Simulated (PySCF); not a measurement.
# One shape, several levels: doublet NaCl+

Wanted: a comparison of 6 runs (UHF/STO-3G, UB3LYP/6-31G*, UB2PLYP/aug-cc-pVTZ, UBHLYP/aug-cc-pVTZ, UM06-L/aug-cc-pVTZ, USCS-MP2/aug-cc-pVTZ) of doublet NaCl+. The job is set up through a Python script.

Program for the calculation: PySCF 2.14.0.

2 further runs of the same task are left out: 2 set aside as unsound or not needed. Runs told in other sessions of the task aren't counted.

**Experimental background.**

The values below come from reference works and describe the free NaCl monomer, not the rock-salt crystal. As compiled figures, they suit a general check of a calculation better than a fine test. The equilibrium bond length is given as 2.36 Å [7] and, for Na³⁵Cl, as 236.1 pm [5], which agree within rounding. The rotational constant is 0.218 cm⁻¹ [9], as expected for the ³⁵Cl species at that distance. For the stretching vibration, the reference works give 366 cm⁻¹ [11] and, for Na³⁵Cl, 364.6 cm⁻¹ [5] and 380 cm⁻¹ [10]. The last is an old, rough figure and lies well above the usual harmonic wavenumber of about 365 cm⁻¹. The 364.6 cm⁻¹ value is labelled a fundamental [5], but it matches the harmonic constant; anharmonicity puts the true fundamental some 3 to 4 cm⁻¹ lower. It is therefore best compared with a calculated harmonic wavenumber.

The dipole moment is listed as 8.97 D [7], 9.00 D [8] and, for Na³⁵Cl, 30.05 × 10⁻³⁰ C m [5]; the last is equivalent to about 9.0 D. Bond energies depend on the dissociation limit chosen. Measured from the potential minimum, separation into Na⁺ and Cl⁻ takes 5.750 eV [4], whereas separation of Na³⁵Cl into neutral atoms takes 406 kJ/mol [5], or about 4.2 eV. The gap of about 1.5 eV is the ionisation energy of sodium less the electron affinity of chlorine, so the two figures are consistent. An experimental bond energy of 98 kcal/mol [6], about 410 kJ/mol, also fits the neutral limit. The first ionisation energy of the monomer is 8.92 ± 0.06 eV [1]. Its electron affinity is given as 0.727 ± 0.01 eV [2] and as 0.66 eV [3]; the lower figure is an older one, and the higher is to be preferred.

Sources

[1] a printed reference work, on gas-phase ionization energies and ion thermochemistry of chlorine compounds
[2] a printed reference work, on electron affinities of molecules and radicals
[3] a printed reference work, on molecular dipole moments, polarizabilities and electron affinities
[4] a printed reference work, on ionic bond model for alkali halide molecules
[5] a printed reference work, on ionic bonding in gas-phase alkali halide molecules
[6] a printed reference work, on polar covalence and bond energies of gaseous halides
[7] a printed reference work, on thermodynamic properties and molecular dipole moments tables
[8] a printed reference work, on bond lengths and dipole moments of small molecules
[9] a printed reference work, on rotational energy levels and spectroscopy of linear molecules
[10] a printed reference work, on molecular spectroscopy data for small molecules
[11] a printed reference work, on vibrational frequencies versus valence and coordination number

The runs below aren't set against these values.

### Step 1. Starting point

NaCl+: 2 atoms, total charge +1, spin state doublet. SMILES of the parent species: `[Na][Cl]`. The shape is that of a PBE0-D4/def2-TZVP optimisation. That shape belongs to the parent species and isn't relaxed for this state.

Bond lengths: Na1–Cl2 2.358 Å.

### Step 2. A single-point energy at UHF/STO-3G (run 1)

Contents of run.py:

```python
from pyscf import gto, scf

molecule = gto.M(
    atom=[
    ('Na', (-0.989600, 0.304100, -0.517000)),
    ('Cl', (1.019100, -0.364200, 0.521000)),
],
    verbose=3,
    basis='sto-3g',
    max_memory=1860,
    spin=1,
    charge=1,
)

myscf = scf.UHF(molecule)
myscf.conv_tol = 1e-10
myscf.kernel()
if not myscf.converged:
    myscf = myscf.newton().run(myscf.mo_coeff, myscf.mo_occ)

e_tot = myscf.e_tot
print('Final energy', e_tot)
```

Launch:

```
$ OMP_NUM_THREADS=1 python run.py
```

The program printed:

```text
converged SCF energy = -614.339157975519  <S^2> = 0.75026933  2S+1 = 2.0002693
Final energy -614.3391579755188
```

It took 0.89 s on 1 thread of Arm Neoverse V1, shared host; peak memory 0.1 GiB.

### Step 3. The energy at UB3LYP/6-31G(d) (spherical functions) (run 2)

Contents of input.xyz:

```xyz
2

Na    -0.989600     0.304100    -0.517000
Cl     1.019100    -0.364200     0.521000
```

Contents of job.py:

```python
from pyscf import gto, dft

mol = gto.M(
    atom='input.xyz',
    spin=1,
    basis='6-31g*',
    verbose=4,
    charge=1,
    max_memory=1860,
)

mf = dft.UKS(mol)
mf.xc = 'b3lyp'
mf.grids.level = 5
mf.conv_tol = 1e-10
mf.kernel()
if not mf.converged:
    mf = mf.newton().run(mf.mo_coeff, mf.mo_occ)

e_final = mf.e_tot
print('E = %.10f Eh' % e_final)
```

Launch:

```
$ OMP_NUM_THREADS=1 python job.py
```

The program printed:

```text
PySCF version 2.14.0

[... 50 lines left out ...]
WARN: beta  nocc = 13  HOMO -0.379783469812153 >= LUMO -0.379783350619025
[... 34 lines left out ...]
converged SCF energy = -622.215909577114  <S^2> = 0.75189687  2S+1 = 2.001896
E = -622.2159095771 Eh
```

Run time: 4.2 s. Hardware: 1 thread of Arm Neoverse V1, shared host; peak memory 0.23 GiB.

Runs 3 to 5 aren't shown in full; the table further down has their settings and results.

### Step 4. The energy at USCS-MP2/aug-cc-pVTZ (run 6)

Contents of run.py:

```python
from pyscf import gto, scf, mp

mol = gto.Mole()
mol.atom = 'Na -0.989600 0.304100 -0.517000; Cl 1.019100 -0.364200 0.521000'
mol.verbose = 3
mol.spin = 1
mol.basis = 'aug-cc-pvtz'
mol.charge = 1
mol.max_memory = 1860
mol.build()

myscf = scf.UHF(mol)
myscf.conv_tol = 1e-10
myscf.kernel()
if not myscf.converged:
    myscf = myscf.newton().run(myscf.mo_coeff, myscf.mo_occ)

pt = mp.MP2(myscf, frozen=6).run()
e_tot = myscf.e_tot + 1.2 * pt.e_corr_os + pt.e_corr_ss / 3
print(f'total energy: {e_tot:.8f} hartree')
```

Launch:

```
$ OMP_NUM_THREADS=1 python run.py
```

The program printed:

```text
converged SCF energy = -621.161129339639  <S^2> = 0.76004355  2S+1 = 2.0100185
E(UMP2) = -621.334912829481  E_corr = -0.173783489842394
E(SCS-UMP2) = -621.335154969388  E_corr = -0.174025629749475
total energy: -621.33515497 hartree
```

Wall time 4.5 s (1 thread of Arm Neoverse V1, shared host); peak memory 0.24 GiB.

### Step 5. All runs side by side

```
run                                level  integration grid  frozen core orbitals  energy (Eh)  HOMO energy (eV)  LUMO energy (eV)   ⟨S²⟩  wall time
  1                           UHF/STO-3G                 –                     –  -614.339158            -17.59             -4.72  0.750     0.89 s
  2  UB3LYP/6-31G* (spherical functions)                 5                     –  -622.215910            -15.07            -12.60  0.752      4.2 s
  3                  UB2PLYP/aug-cc-pVTZ                 5                     6  -622.010205            -16.68            -10.13  0.755       13 s
  4                   UBHLYP/aug-cc-pVTZ                 5                     –  -622.249136            -16.75            -10.65  0.755       12 s
  5                   UM06-L/aug-cc-pVTZ                 5                     –  -622.242856            -13.94            -13.08  0.755      2 min
  6                 USCS-MP2/aug-cc-pVTZ                 –                     6  -621.335155            -18.84             -6.73  0.760      4.5 s
```

### Step 6. Outcome

| quantity | value |
| --- | --- |
| run 6: total energy | -621.33515 Eh |
| run 6: HOMO energy (Hartree–Fock orbitals) (highest over α and β) | -18.84 eV |
| run 6: LUMO energy (Hartree–Fock orbitals) (lowest over α and β) | -6.73 eV |
| run 6: correlation energy (6 core orbitals frozen) | -174.0 mEh |
| run 6: ⟨S²⟩ of the reference determinant | 0.760 |

In words: Totals of different functionals can't be ranked against each other. In run 1 the basis is minimal, so the values are rough. All runs together took 2.6 min, the longest 2 min.
